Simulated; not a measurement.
# PH+ (doublet): the potential curve near its minimum

Wanted for PH+ (doublet): the potential curve near its minimum. Charge +1. Spin multiplicity 2.

Program: an electronic-structure code. Level of theory: the levels named in each step. These are calculated values, not measurements.

**Measured values to compare with.**

The values below are for gaseous PH⁺ and its deuterated form PD⁺, in the ground state X ²Π and the excited state A ²Δ. All are taken from a reference work and come from spectroscopy of the A–X system.

**Bond length.** An older rotational analysis of the A–X emission gives an equilibrium distance rₑ of 1.4251 Å in the ground state, and an effective distance r₀ of 1.4352 Å in its lowest vibrational level [1]. A geometry optimised without nuclear motion corresponds to rₑ; zero-point averaging lengthens r₀ by 0.010 Å. For PD⁺ r₀ is 1.4314 Å [1], shorter because the heavier isotope has a smaller zero-point amplitude. In the A state the bond is much longer, with r₀ of 1.5726 Å in PH⁺ and 1.5660 Å in PD⁺ [1].

**Rotational constants.** Emission and laser photofragment spectroscopy give Bₑ = 8.50853 cm⁻¹ and B₀ = 8.38677 cm⁻¹ for the ground state, and Bₑ = 7.19635 cm⁻¹ and B₀ = 6.98515 cm⁻¹ for the A state [1]. For PD⁺, the 0–0 emission band gives B₀ = 4.3505 cm⁻¹ in the ground state and 3.635 cm⁻¹ in the A state [1]; the drop from PH⁺ mainly reflects the larger reduced mass.

**Vibration.** The same emission and photofragment work gives a ground-state fundamental (v = 0–1) of 2299.41 cm⁻¹ and a harmonic wavenumber ωₑ of 2382.75 cm⁻¹ [1]. In the A state the fundamental is 1397.01 cm⁻¹ and ωₑ is 1534.6 cm⁻¹ [1]. A harmonic calculation is to be compared with ωₑ, since anharmonicity lowers the fundamental by 83 cm⁻¹ in the ground state and by 138 cm⁻¹ in the more weakly bound A state.

**Spin–orbit coupling.** Rotational analysis of the A–X bands gives the ground-state constant A as 296.040 ± 0.024 cm⁻¹ for v = 0, 296.327 ± 0.027 cm⁻¹ for v = 1 and 296.480 ± 0.042 cm⁻¹ for v = 2 [1], a slight rise with vibrational excitation; the uncertainties are three standard deviations. For PD⁺ in v = 0 it is 295.83 cm⁻¹ [1]. In the A state of PH⁺ the constant is far smaller and depends on the model used in the fit: one analysis gives 1.366 ± 0.02 cm⁻¹ (three standard deviations) for v = 0, another 1.022 cm⁻¹ [1]. Apart from rotational effects, the separation of the two spin–orbit components equals A in a ²Π state but 2A in a ²Δ state.

Sources

[1] a printed reference work, on spectroscopic constants of the PH+ molecular ion

The values used for the comparison:

A printed reference work, data compilation reports, for the gas of HP+: rotational constant 8.50853 cm⁻¹; vibrational band 2299.41 cm⁻¹.

The runs below are set against these values where they give the same quantity.

**1. The structure to begin with**

Bond lengths: P1–H2 1.424 Å.

Coordinates:

```xyz
2

P     0.0000    0.0000    0.0000
H     0.0000    0.0000    1.4243
```

**2. A rough first relaxation, PBE-D4/def2-SVP**

This run stands in another session on the same molecule. It ended at:

```xyz
2

P     0.0000    0.0000   -0.0168
H     0.0000    0.0000    1.4411
```

**3. Relaxation, PBE0-D4/def2-TZVPP**

This run stands in another session on the same molecule. It ended at:

```xyz
2

P     0.0000    0.0000   -0.0049
H     0.0000    0.0000    1.4292
```

**4. Bond length 1.262 Å, PBE0-D4/def2-QZVPP**

Input file input.yaml:

```yaml
crystal:
  periodic: [false, false, false]
  atoms:
    - { symbol: P, position_ang: [0.0, 0.0, 0.0] }
    - { symbol: H, position_ang: [0.0, 0.0, 1.262] }
magnetization:
  spin_polarized: true
  initial_magnetization: 1
total_charge: 1
basis:
  gaussian: { orbitals: def2-QZVPP.json }
hamiltonian:
  xc: pbe0
  dispersion: d4
```

Started as:

```
$ dft run input.yaml --threads 2 --pin off --max-ram 5120MiB --backend cpu --events-out ev --progress --plain --runs-dir out
```

Standard output, cut to the lines that bear on the results:

```text
Warning: RAYON_NUM_THREADS=2 ignored (pool sized by the plan → 2); use --threads N
[...]
Functional definition: PBE0
[...]
440 factors; their error is unknown
[...]
mean field -9289.22671578 eV, -341.3727853409 hartree, gradient 1.8e-5 eV, S^2 0.756428; 1 other end points of the search recorded, 0 dependent functions left out
reference -9289.22673999 eV, -341.3727862304 hartree; 8, 7 occupied and 92, 93 virtual orbitals, 440 factors
Total energy: -9289.22927021 eV, -341.3728792144 hartree
```

Run time: 0.66 s. Hardware: 2 threads of Intel Xeon Platinum 8488C (Sapphire Rapids), shared host; peak memory 0.14 GiB.

**5. Bond length 1.3193 Å, PBE0-D4/def2-QZVPP**

Changes to input.yaml since step 4:

```diff
@@ -4,3 +4,3 @@
     - { symbol: P, position_ang: [0.0, 0.0, 0.0] }
-    - { symbol: H, position_ang: [0.0, 0.0, 1.262] }
+    - { symbol: H, position_ang: [0.0, 0.0, 1.3193] }
 magnetization:
```

Started as:

```
$ dft run input.yaml --threads 2 --pin off --max-ram 5120MiB --backend cpu --events-out ev --progress --plain --runs-dir out
```

Standard output, cut to the lines that bear on the results:

```text
Warning: RAYON_NUM_THREADS=2 ignored (pool sized by the plan → 2); use --threads N
[...]
Functional definition: PBE0
[...]
440 factors; their error is unknown
[...]
mean field -9289.46182145 eV, -341.3814253148 hartree, gradient 2.2e-5 eV, S^2 0.756411; 1 other end points of the search recorded, 0 dependent functions left out
reference -9289.46184572 eV, -341.3814262068 hartree; 8, 7 occupied and 92, 93 virtual orbitals, 440 factors
Total energy: -9289.46437673 eV, -341.3815192198 hartree
```

Wall time 0.68 s (2 threads of Intel Xeon Platinum 8488C (Sapphire Rapids), shared host); peak memory 0.14 GiB.

**6. Bond length 1.3695 Å, PBE0-D4/def2-QZVPP**

Changes to input.yaml since step 5:

```diff
@@ -4,3 +4,3 @@
     - { symbol: P, position_ang: [0.0, 0.0, 0.0] }
-    - { symbol: H, position_ang: [0.0, 0.0, 1.3193] }
+    - { symbol: H, position_ang: [0.0, 0.0, 1.3695] }
 magnetization:
```

Started as:

```
$ dft run input.yaml --threads 2 --pin off --max-ram 5120MiB --backend cpu --events-out ev --progress --plain --runs-dir out
```

Standard output, cut to the lines that bear on the results:

```text
Warning: RAYON_NUM_THREADS=2 ignored (pool sized by the plan → 2); use --threads N
[...]
Functional definition: PBE0
[...]
440 factors; their error is unknown
[...]
mean field -9289.57430719 eV, -341.3855590895 hartree, gradient 2.7e-5 eV, S^2 0.756402; 1 other end points of the search recorded, 0 dependent functions left out
reference -9289.57433152 eV, -341.3855599836 hartree; 8, 7 occupied and 92, 93 virtual orbitals, 440 factors
Total energy: -9289.57686285 eV, -341.3856530085 hartree
```

Wall time 0.68 s (2 threads of Intel Xeon Platinum 8488C (Sapphire Rapids), shared host); peak memory 0.14 GiB.

**7. Bond length 1.4054 Å, PBE0-D4/def2-QZVPP**

Changes to input.yaml since step 6:

```diff
@@ -4,3 +4,3 @@
     - { symbol: P, position_ang: [0.0, 0.0, 0.0] }
-    - { symbol: H, position_ang: [0.0, 0.0, 1.3695] }
+    - { symbol: H, position_ang: [0.0, 0.0, 1.4054] }
 magnetization:
```

Started as:

```
$ dft run input.yaml --threads 2 --pin off --max-ram 5120MiB --backend cpu --events-out ev --progress --plain --runs-dir out
```

Standard output, cut to the lines that bear on the results:

```text
Warning: RAYON_NUM_THREADS=2 ignored (pool sized by the plan → 2); use --threads N
[...]
Functional definition: PBE0
[...]
440 factors; their error is unknown
[...]
mean field -9289.61173705 eV, -341.3869346115 hartree, gradient 3.2e-5 eV, S^2 0.756399; 1 other end points of the search recorded, 0 dependent functions left out
reference -9289.61176142 eV, -341.3869355071 hartree; 8, 7 occupied and 92, 93 virtual orbitals, 440 factors
Total energy: -9289.61429273 eV, -341.3870285311 hartree
```

Run time: 0.68 s. Hardware: 2 threads of Intel Xeon Platinum 8488C (Sapphire Rapids), shared host; peak memory 0.14 GiB.

**8. Bond length 1.4341 Å, PBE0-D4/def2-QZVPP**

Changes to input.yaml since step 7:

```diff
@@ -4,3 +4,3 @@
     - { symbol: P, position_ang: [0.0, 0.0, 0.0] }
-    - { symbol: H, position_ang: [0.0, 0.0, 1.4054] }
+    - { symbol: H, position_ang: [0.0, 0.0, 1.4341] }
 magnetization:
```

Started as:

```
$ dft run input.yaml --threads 2 --pin off --max-ram 5120MiB --backend cpu --events-out ev --progress --plain --runs-dir out
```

Standard output, cut to the lines that bear on the results:

```text
Warning: RAYON_NUM_THREADS=2 ignored (pool sized by the plan → 2); use --threads N
[...]
Functional definition: PBE0
[...]
440 factors; their error is unknown
[...]
mean field -9289.62005675 eV, -341.3872403550 hartree, gradient 3.6e-5 eV, S^2 0.756400; 1 other end points of the search recorded, 0 dependent functions left out
reference -9289.62008116 eV, -341.3872412520 hartree; 8, 7 occupied and 92, 93 virtual orbitals, 440 factors
Total energy: -9289.62261226 eV, -341.3873342683 hartree
```

It took 0.69 s on 2 threads of Intel Xeon Platinum 8488C (Sapphire Rapids), shared host; peak memory 0.14 GiB.

**9. Bond length 1.4699 Å, PBE0-D4/def2-QZVPP**

Changes to input.yaml since step 8:

```diff
@@ -4,3 +4,3 @@
     - { symbol: P, position_ang: [0.0, 0.0, 0.0] }
-    - { symbol: H, position_ang: [0.0, 0.0, 1.4341] }
+    - { symbol: H, position_ang: [0.0, 0.0, 1.4699] }
 magnetization:
```

Started as:

```
$ dft run input.yaml --threads 2 --pin off --max-ram 5120MiB --backend cpu --events-out ev --progress --plain --runs-dir out
```

Standard output, cut to the lines that bear on the results:

```text
Warning: RAYON_NUM_THREADS=2 ignored (pool sized by the plan → 2); use --threads N
[...]
Functional definition: PBE0
[...]
440 factors; their error is unknown
[...]
mean field -9289.60741877 eV, -341.3867759179 hartree, gradient 4.3e-5 eV, S^2 0.756408; 1 other end points of the search recorded, 0 dependent functions left out
reference -9289.60744323 eV, -341.3867768165 hartree; 8, 7 occupied and 92, 93 virtual orbitals, 440 factors
Total energy: -9289.60997378 eV, -341.3868698128 hartree
```

It took 0.69 s on 2 threads of Intel Xeon Platinum 8488C (Sapphire Rapids), shared host; peak memory 0.14 GiB.

**10. Bond length 1.5129 Å, PBE0-D4/def2-QZVPP**

Changes to input.yaml since step 9:

```diff
@@ -4,3 +4,3 @@
     - { symbol: P, position_ang: [0.0, 0.0, 0.0] }
-    - { symbol: H, position_ang: [0.0, 0.0, 1.4699] }
+    - { symbol: H, position_ang: [0.0, 0.0, 1.5129] }
 magnetization:
```

Started as:

```
$ dft run input.yaml --threads 2 --pin off --max-ram 5120MiB --backend cpu --events-out ev --progress --plain --runs-dir out
```

Standard output, cut to the lines that bear on the results:

```text
Warning: RAYON_NUM_THREADS=2 ignored (pool sized by the plan → 2); use --threads N
[...]
Functional definition: PBE0
[...]
440 factors; their error is unknown
[...]
mean field -9289.56372523 eV, -341.3851702097 hartree, gradient 2.3e-5 eV, S^2 0.756429; 1 other end points of the search recorded, 0 dependent functions left out
reference -9289.56374974 eV, -341.3851711106 hartree; 8, 7 occupied and 92, 93 virtual orbitals, 440 factors
Total energy: -9289.56627914 eV, -341.3852640643 hartree
```

It took 0.7 s on 2 threads of Intel Xeon Platinum 8488C (Sapphire Rapids), shared host; peak memory 0.13 GiB.

**11. Bond length 1.5631 Å, PBE0-D4/def2-QZVPP**

Changes to input.yaml since step 10:

```diff
@@ -4,3 +4,3 @@
     - { symbol: P, position_ang: [0.0, 0.0, 0.0] }
-    - { symbol: H, position_ang: [0.0, 0.0, 1.5129] }
+    - { symbol: H, position_ang: [0.0, 0.0, 1.5631] }
 magnetization:
```

Started as:

```
$ dft run input.yaml --threads 2 --pin off --max-ram 5120MiB --backend cpu --events-out ev --progress --plain --runs-dir out
```

Standard output, cut to the lines that bear on the results:

```text
Warning: RAYON_NUM_THREADS=2 ignored (pool sized by the plan → 2); use --threads N
[...]
Functional definition: PBE0
[...]
440 factors; their error is unknown
[...]
mean field -9289.48074174 eV, -341.3821206226 hartree, gradient 3.1e-5 eV, S^2 0.756477; 1 other end points of the search recorded, 0 dependent functions left out
reference -9289.48076634 eV, -341.3821215267 hartree; 8, 7 occupied and 92, 93 virtual orbitals, 440 factors
Total energy: -9289.48329356 eV, -341.3822144002 hartree
```

It took 0.72 s on 2 threads of Intel Xeon Platinum 8488C (Sapphire Rapids), shared host; peak memory 0.14 GiB.

**12. Bond length 1.6348 Å, PBE0-D4/def2-QZVPP**

Changes to input.yaml since step 11:

```diff
@@ -4,3 +4,3 @@
     - { symbol: P, position_ang: [0.0, 0.0, 0.0] }
-    - { symbol: H, position_ang: [0.0, 0.0, 1.5631] }
+    - { symbol: H, position_ang: [0.0, 0.0, 1.6348] }
 magnetization:
```

Started as:

```
$ dft run input.yaml --threads 2 --pin off --max-ram 5120MiB --backend cpu --events-out ev --progress --plain --runs-dir out
```

Standard output, cut to the lines that bear on the results:

```text
Warning: RAYON_NUM_THREADS=2 ignored (pool sized by the plan → 2); use --threads N
[...]
Functional definition: PBE0
[...]
440 factors; their error is unknown
[...]
mean field -9289.31684873 eV, -341.3760976657 hartree, gradient 1.0e-5 eV, S^2 0.756612; 1 other end points of the search recorded, 0 dependent functions left out
reference -9289.31687347 eV, -341.3760985751 hartree; 8, 7 occupied and 92, 93 virtual orbitals, 440 factors
Total energy: -9289.31939627 eV, -341.3761912860 hartree
```

Run time: 0.72 s. Hardware: 2 threads of Intel Xeon Platinum 8488C (Sapphire Rapids), shared host; peak memory 0.14 GiB.

**13. Bond length 1.262 Å, PBE-D4/def2-QZVPP**

Input file input.yaml:

```yaml
crystal:
  periodic: [false, false, false]
  atoms:
    - { symbol: P, position_ang: [0.0, 0.0, 0.0] }
    - { symbol: H, position_ang: [0.0, 0.0, 1.262] }
magnetization:
  spin_polarized: true
  initial_magnetization: 1
total_charge: 1
basis:
  gaussian: { orbitals: def2-QZVPP.json }
hamiltonian:
  xc: pbe
  dispersion: d4
```

Started as:

```
$ dft run input.yaml --threads 2 --pin off --max-ram 5120MiB --backend cpu --events-out ev --progress --plain --runs-dir out
```

Standard output, cut to the lines that bear on the results:

```text
Warning: RAYON_NUM_THREADS=2 ignored (pool sized by the plan → 2); use --threads N
[...]
Functional definition: PBE
[...]
408 factors; their error is unknown
[...]
mean field -9288.39269615 eV, -341.3421356846 hartree, gradient 1.3e-5 eV, S^2 0.754643; 4 other end points of the search recorded, 0 dependent functions left out
reference -9288.39272841 eV, -341.3421368702 hartree; 8, 7 occupied and 92, 93 virtual orbitals, 408 factors
Total energy: -9288.39584555 eV, -341.3422514232 hartree
```

Run time: 0.62 s. Hardware: 2 threads of Intel Xeon Platinum 8488C (Sapphire Rapids), shared host; peak memory 0.13 GiB.

**14. Bond length 1.3193 Å, PBE-D4/def2-QZVPP**

Changes to input.yaml since step 13:

```diff
@@ -4,3 +4,3 @@
     - { symbol: P, position_ang: [0.0, 0.0, 0.0] }
-    - { symbol: H, position_ang: [0.0, 0.0, 1.262] }
+    - { symbol: H, position_ang: [0.0, 0.0, 1.3193] }
 magnetization:
```

Started as:

```
$ dft run input.yaml --threads 2 --pin off --max-ram 5120MiB --backend cpu --events-out ev --progress --plain --runs-dir out
```

Standard output, cut to the lines that bear on the results:

```text
Warning: RAYON_NUM_THREADS=2 ignored (pool sized by the plan → 2); use --threads N
[...]
Functional definition: PBE
[...]
408 factors; their error is unknown
[...]
mean field -9288.64057690 eV, -341.3512451344 hartree, gradient 2.7e-6 eV, S^2 0.754643; 4 other end points of the search recorded, 0 dependent functions left out
reference -9288.64060926 eV, -341.3512463237 hartree; 8, 7 occupied and 92, 93 virtual orbitals, 408 factors
Total energy: -9288.64372705 eV, -341.3513609002 hartree
```

It took 0.59 s on 2 threads of Intel Xeon Platinum 8488C (Sapphire Rapids), shared host; peak memory 0.13 GiB.

**15. Bond length 1.3695 Å, PBE-D4/def2-QZVPP**

Changes to input.yaml since step 14:

```diff
@@ -4,3 +4,3 @@
     - { symbol: P, position_ang: [0.0, 0.0, 0.0] }
-    - { symbol: H, position_ang: [0.0, 0.0, 1.3193] }
+    - { symbol: H, position_ang: [0.0, 0.0, 1.3695] }
 magnetization:
```

Started as:

```
$ dft run input.yaml --threads 2 --pin off --max-ram 5120MiB --backend cpu --events-out ev --progress --plain --runs-dir out
```

Standard output, cut to the lines that bear on the results:

```text
Warning: RAYON_NUM_THREADS=2 ignored (pool sized by the plan → 2); use --threads N
[...]
Functional definition: PBE
[...]
408 factors; their error is unknown
[...]
mean field -9288.76517201 eV, -341.3558239204 hartree, gradient 1.2e-5 eV, S^2 0.754649; 4 other end points of the search recorded, 0 dependent functions left out
reference -9288.76520448 eV, -341.3558251133 hartree; 8, 7 occupied and 92, 93 virtual orbitals, 408 factors
Total energy: -9288.76832229 eV, -341.3559396909 hartree
```

Wall time 0.59 s (2 threads of Intel Xeon Platinum 8488C (Sapphire Rapids), shared host); peak memory 0.13 GiB.

**16. Bond length 1.4054 Å, PBE-D4/def2-QZVPP**

Changes to input.yaml since step 15:

```diff
@@ -4,3 +4,3 @@
     - { symbol: P, position_ang: [0.0, 0.0, 0.0] }
-    - { symbol: H, position_ang: [0.0, 0.0, 1.3695] }
+    - { symbol: H, position_ang: [0.0, 0.0, 1.4054] }
 magnetization:
```

Started as:

```
$ dft run input.yaml --threads 2 --pin off --max-ram 5120MiB --backend cpu --events-out ev --progress --plain --runs-dir out
```

Standard output, cut to the lines that bear on the results:

```text
Warning: RAYON_NUM_THREADS=2 ignored (pool sized by the plan → 2); use --threads N
[...]
Functional definition: PBE
[...]
408 factors; their error is unknown
[...]
mean field -9288.81172796 eV, -341.3575348199 hartree, gradient 1.4e-5 eV, S^2 0.754659; 2 other end points of the search recorded, 0 dependent functions left out
reference -9288.81176050 eV, -341.3575360155 hartree; 8, 7 occupied and 92, 93 virtual orbitals, 408 factors
Total energy: -9288.81487797 eV, -341.3576505807 hartree
```

It took 0.57 s on 2 threads of Intel Xeon Platinum 8488C (Sapphire Rapids), shared host; peak memory 0.13 GiB.

**17. Bond length 1.4341 Å, PBE-D4/def2-QZVPP**

Changes to input.yaml since step 16:

```diff
@@ -4,3 +4,3 @@
     - { symbol: P, position_ang: [0.0, 0.0, 0.0] }
-    - { symbol: H, position_ang: [0.0, 0.0, 1.4054] }
+    - { symbol: H, position_ang: [0.0, 0.0, 1.4341] }
 magnetization:
```

Started as:

```
$ dft run input.yaml --threads 2 --pin off --max-ram 5120MiB --backend cpu --events-out ev --progress --plain --runs-dir out
```

Standard output, cut to the lines that bear on the results:

```text
Warning: RAYON_NUM_THREADS=2 ignored (pool sized by the plan → 2); use --threads N
[...]
Functional definition: PBE
[...]
408 factors; their error is unknown
[...]
mean field -9288.82759617 eV, -341.3581179656 hartree, gradient 1.5e-5 eV, S^2 0.754670; 4 other end points of the search recorded, 0 dependent functions left out
reference -9288.82762876 eV, -341.3581191636 hartree; 8, 7 occupied and 92, 93 virtual orbitals, 408 factors
Total energy: -9288.83074571 eV, -341.3582337092 hartree
```

Wall time 0.59 s (2 threads of Intel Xeon Platinum 8488C (Sapphire Rapids), shared host); peak memory 0.13 GiB.

**18. Bond length 1.4699 Å, PBE-D4/def2-QZVPP**

Changes to input.yaml since step 17:

```diff
@@ -4,3 +4,3 @@
     - { symbol: P, position_ang: [0.0, 0.0, 0.0] }
-    - { symbol: H, position_ang: [0.0, 0.0, 1.4341] }
+    - { symbol: H, position_ang: [0.0, 0.0, 1.4699] }
 magnetization:
```

Started as:

```
$ dft run input.yaml --threads 2 --pin off --max-ram 5120MiB --backend cpu --events-out ev --progress --plain --runs-dir out
```

Standard output, cut to the lines that bear on the results:

```text
Warning: RAYON_NUM_THREADS=2 ignored (pool sized by the plan → 2); use --threads N
[...]
Functional definition: PBE
[...]
408 factors; their error is unknown
[...]
mean field -9288.82466013 eV, -341.3580100682 hartree, gradient 1.6e-5 eV, S^2 0.754691; 4 other end points of the search recorded, 0 dependent functions left out
reference -9288.82469281 eV, -341.3580112692 hartree; 8, 7 occupied and 92, 93 virtual orbitals, 408 factors
Total energy: -9288.82780870 eV, -341.3581257760 hartree
```

Run time: 0.59 s. Hardware: 2 threads of Intel Xeon Platinum 8488C (Sapphire Rapids), shared host; peak memory 0.13 GiB.

**19. Bond length 1.5129 Å, PBE-D4/def2-QZVPP**

Changes to input.yaml since step 18:

```diff
@@ -4,3 +4,3 @@
     - { symbol: P, position_ang: [0.0, 0.0, 0.0] }
-    - { symbol: H, position_ang: [0.0, 0.0, 1.4699] }
+    - { symbol: H, position_ang: [0.0, 0.0, 1.5129] }
 magnetization:
```

Started as:

```
$ dft run input.yaml --threads 2 --pin off --max-ram 5120MiB --backend cpu --events-out ev --progress --plain --runs-dir out
```

Standard output, cut to the lines that bear on the results:

```text
Warning: RAYON_NUM_THREADS=2 ignored (pool sized by the plan → 2); use --threads N
[...]
Functional definition: PBE
[...]
408 factors; their error is unknown
[...]
mean field -9288.79299599 eV, -341.3568464326 hartree, gradient 1.7e-5 eV, S^2 0.754727; 4 other end points of the search recorded, 0 dependent functions left out
reference -9288.79302879 eV, -341.3568476378 hartree; 8, 7 occupied and 92, 93 virtual orbitals, 408 factors
Total energy: -9288.79614271 eV, -341.3569620725 hartree
```

It took 0.6 s on 2 threads of Intel Xeon Platinum 8488C (Sapphire Rapids), shared host; peak memory 0.14 GiB.

**20. Bond length 1.5631 Å, PBE-D4/def2-QZVPP**

Changes to input.yaml since step 19:

```diff
@@ -4,3 +4,3 @@
     - { symbol: P, position_ang: [0.0, 0.0, 0.0] }
-    - { symbol: H, position_ang: [0.0, 0.0, 1.5129] }
+    - { symbol: H, position_ang: [0.0, 0.0, 1.5631] }
 magnetization:
```

Started as:

```
$ dft run input.yaml --threads 2 --pin off --max-ram 5120MiB --backend cpu --events-out ev --progress --plain --runs-dir out
```

Standard output, cut to the lines that bear on the results:

```text
Warning: RAYON_NUM_THREADS=2 ignored (pool sized by the plan → 2); use --threads N
[...]
Functional definition: PBE
[...]
408 factors; their error is unknown
[...]
mean field -9288.72450832 eV, -341.3543295571 hartree, gradient 4.3e-5 eV, S^2 0.754789; 4 other end points of the search recorded, 0 dependent functions left out
reference -9288.72454126 eV, -341.3543307675 hartree; 8, 7 occupied and 92, 93 virtual orbitals, 408 factors
Total energy: -9288.72765177 eV, -341.3544450768 hartree
```

Run time: 0.64 s. Hardware: 2 threads of Intel Xeon Platinum 8488C (Sapphire Rapids), shared host; peak memory 0.14 GiB.

[end of part 1 of 3]
